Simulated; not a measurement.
# Zr (P6_3/mmc): from the first guess to the electronic structure

Aim: bring Zr (P6_3/mmc) to zero pressure, then compute its bands, density of states and charges. The run doesn't test whether this is the element's stable form.

Program: an electronic-structure code. Level of theory: DFT PBE, scalar-relativistic, plane waves, PAW. These are calculated values, not measurements.

## (1) The system as given

Symmetry: P6_3/mmc, No. 194, hexagonal system. Conventional cell: a = 3.232 Å, b = 3.232 Å, c = 5.147 Å, α = 90.00°, β = 90.00°, γ = 120.00°. Around Zr (site symmetry -6m2) lie 12 Zr at 3.18 to 3.23 Å.

As a file:

```xyz
2
Lattice="3.2320 0.0000 0.0000 -1.6160 2.7990 0.0000 0.0000 0.0000 5.1470" Properties=species:S:1:pos:R:3 pbc="T T T"
Zr    0.0000    1.8660    1.2868
Zr    1.6160    0.9330    3.8603
```

## (2) Full relaxation

The input, input.yaml:

```yaml
crystal:
  lattice:
    - [3.232, 0.0, 0.0]
    - [-1.616, 2.798994105, 0.0]
    - [0.0, 0.0, 5.147]
  atoms:
    - { symbol: Zr, position: [0.3333333333, 0.6666666667, 0.25] }
    - { symbol: Zr, position: [0.6666666667, 0.3333333333, 0.75] }
basis:
  ecutwfc: 420
  ecutrho_ratio: 4
kpoints:
  mp_grid: { grid: [16, 16, 10] }
hamiltonian:
  xc: pbe
scf:
  occupations: { method: gaussian, width: 0.05 }
output:
  forces: true
  stress: true
  eigenvalues: true
relax:
  f_tol: 0.01
  max_steps: 60
  cell: { stress_tol: 0.04 }
```

On the command line:

```
$ dft run input.yaml --threads 1 --pin off --max-ram 2560MiB --backend cpu --events-out ev --progress --plain --runs-dir out
```

The runs that follow: The electronic structure.

What does the calculation give? Wanted: space group; conventional cell; volume; pressure; gap; states at the Fermi level.

As calculated:

| quantity | value |
| --- | --- |
| space group | P6_3/mmc (No. 194) |
| conventional cell | a = 3.232 Å, b = 3.232 Å, c = 5.172 Å, α = 90.00°, β = 90.00°, γ = 120.00° |
| volume | 23.392 Å³/atom |
| pressure | 0.00 GPa |
| gap | none (metal) |
| states at the Fermi level | about 2.4 (mean within 0.5 eV; 1.8 at the level itself) per eV per cell |

From the first run shown, the volume went from 23.28 to 23.39 Å³/atom (+0.5 %) in one relaxation, where the pressure is zero within 0.01 GPa. It comes out metallic; the largest share of the states at the Fermi level is Zr 4d (94 % of the projected weight). Against the measured lattice constant a of Zr, 3.232 Å (298.15 K; a printed reference work, data compilation), the calculated 3.232 Å is off by 0.0 %. That is within the rounding of the quoted value. The calculation is for 0 K without zero-point motion. A measured lattice constant c of Zr is 5.147 Å (298.15 K; a printed reference work, data compilation); the calculated 5.172 Å misses it by +0.5 %.

**Sources of the measured values.**

From a printed reference work, data compilation, for a bulk crystal of Zr at 298.15 K: lattice constant a 3.232 Å; lattice constant c 5.147 Å.

Wall-clock times with 2 atoms in the input: PBE cell relaxation, 54 s; PBE single point, 56 s. They ran on one thread of Arm Neoverse N1. Each time covers all that its run computed. The hosts were shared, so the times are rough. The program was a development build.
